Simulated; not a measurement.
# HS: ladder of methods at one geometry in Python

How do the methods compare on HS, in result and in cost? The task is a ladder of methods at one geometry, for HS. SMILES: [SH].

All numbers are computed with an electronic-structure code through its Python package. The levels of theory stand in the script.

**What is known from experiment.**

HS is a diatomic radical with a single S–H σ bond and an unpaired electron in a π orbital that is essentially a sulfur 3p lone-pair orbital. All values here are taken from reference works.

The ground-state bond length is 1.341 Å [9], in line with the usual equilibrium distance. The harmonic frequency of the same state is 2697.0 cm⁻¹ [9]; this is an older value, and later measurements run from about the same figure to some 15 cm⁻¹ above it. The bond dissociation energy D₀ is given as 3.53 eV [8], which is low against the usual value of about 3.6 eV. As a D₀, it is smaller than the well depth of a calculated potential curve by the zero-point energy, about 0.17 eV.

The bond is only weakly polar, with a dipole moment of 0.758 D [7].

Removing an electron from the π shell takes 10.4219 ± 0.0004 eV [4]. Adding one fills that shell and gives closed-shell HS⁻; the electron affinity is listed as 2.319 ± 0.01 eV [5] and as 2.314 eV [6], a difference that lies within the uncertainty of the first.

For the gas-phase enthalpy of formation, the values are 143.0 ± 0.8 kJ/mol at 298 K [3], 138.5 ± 8 kJ/mol at 298 K [2] and 145 ± 20 kJ/mol [1]. They span 6.5 kJ/mol and agree within their uncertainties, the first being much the most tightly bounded.

Sources

[1] a printed reference work, on thermochemical and electrochemical data tables
[2] a printed reference work, on heats of formation of free radicals
[3] a printed reference work, on enthalpies of formation of free radicals
[4] a printed reference work, on ionisation energies of gas-phase atoms and small molecules
[5] a printed reference work, on electron affinities from negative-ion charge transfer reactions
[6] a printed reference work, on electron affinities and ionization of atoms and molecules
[7] a printed reference work, on electric dipole moments of small molecules
[8] a printed reference work, on spectroscopic constants of diatomic molecules
[9] a printed reference work, on ab initio calculations of small molecule properties

This is context; the session makes no direct comparison.

**1. The system**

Bond lengths: S1–H2 1.370 Å.

The script holds or builds the structure itself.

**2. Script**

Contents of hs_methods.py:

```python
"""HS at several levels of theory."""

import dft as az


def main() -> None:
    system = (
        az.Crystal.molecule()
        .atom("S", (0.6852, 0.0, 0.0))
        .atom("H", (-0.6852, 0.0, 0.0))
    )

    base = system.calculation().basis(gaussian="def2-SVP").spin("collinear", total=1)

    methods = ["mp2", "ccsd", "ccsd_t", "ccsdt_q"]
    reports = [base.correlation(m).run(threads=1, backend="cpu").report for m in methods]
    print(f"Hartree-Fock reference {reports[0]['reference_energy_ev'] / 27.211386246:.6f} Ha")
    best = reports[-1]["free_energy_ev"] - reports[-1]["reference_energy_ev"]
    for method, each in zip(methods, reports):
        gained = each["free_energy_ev"] - each["reference_energy_ev"]
        print(f"{method:8s} total {each['free_energy_ev'] / 27.211386246:.6f} Ha  correlation {gained:9.4f} eV  ({100 * gained / best:.1f} % of the last)")


if __name__ == "__main__":
    main()
```

**3. The calls as engine input**

The package turns the script's settings into the engine's input (first run):

```yaml
crystal:
  periodic: [false, false, false]
  atoms:
    - { symbol: S, position_ang: [0.6852, 0.0, 0.0] }
    - { symbol: H, position_ang: [-0.6852, 0.0, 0.0] }
basis:
  gaussian:
    orbitals: def2-SVP
magnetization:
  spin_polarized: true
  initial_magnetization: 1.0
correlation:
  method: mp2
```

**4. The run**

Launch:

```console
$ python hs_methods.py
```

The program printed:

```text
Hartree-Fock reference -397.959505 Ha
mp2      total -398.069828 Ha  correlation   -3.0020 eV  (82.1 % of the last)
ccsd     total -398.091119 Ha  correlation   -3.5814 eV  (98.0 % of the last)
ccsd_t   total -398.093339 Ha  correlation   -3.6418 eV  (99.6 % of the last)
ccsdt_q  total -398.093858 Ha  correlation   -3.6559 eV  (100.0 % of the last)
```

Wall time 3.1 s (1 thread of Intel Xeon Platinum 8375C at 2.90GHz (Ice Lake), shared host); peak memory 0.17 GiB.

**5. Inputs of later runs**

The engine's inputs for the other runs:

Run 2, against run 1:

```diff
@@ -13 +13 @@
-  method: mp2
+  method: ccsd
```

Run 3, against run 1:

```diff
@@ -13 +13 @@
-  method: mp2
+  method: ccsd_t
```

Run 4, against run 1:

```diff
@@ -13 +13 @@
-  method: mp2
+  method: ccsdt_q
```

Lines on the test bed's own set-up are left out of the output.

**6. What each run gave**

The 4 runs, in the order started:

```
run   method  energy (eV)  <S²>  iterations in all  CPU time (s)
  1      mp2  -10832.0318  0.76                 19          0.09
  2     ccsd  -10832.6112  0.76                 43          0.25
  3   ccsd_t  -10832.6716  0.76                 43          0.31
  4  ccsdt_q  -10832.6857  0.76                 43             2
```

Correlation energies (total less mean field):

| method | correlation (eV) | share of the last | miss against the last (eV) | CPU time (s) |
| --- | --- | --- | --- | --- |
| mp2 | -3.002 | 82.1 % | +0.654 | 0.09 |
| ccsd | -3.581 | 98.0 % | +0.075 | 0.25 |
| ccsd_t | -3.642 | 99.6 % | +0.014 | 0.31 |
| ccsdt_q | -3.656 | 100.0 % | +0.000 | 2 |

**7. Results**

| quantity | value |
| --- | --- |
| runs compared | 4 |
| correlation energy, last run | -3.656 eV |

**Reading.** mp2 catches 82 % of the correlation energy of ccsdt_q. Notes:
- The geometry is a force-field or estimated start, not a minimum of this method, and the basis set is short of its limit. A lower total doesn't mark the better method: functionals have no common bound, and MP2 and coupled cluster aren't variational.
- The species is open-shell (spin multiplicity 2).
- Inner cores stay frozen, so this is valence correlation.
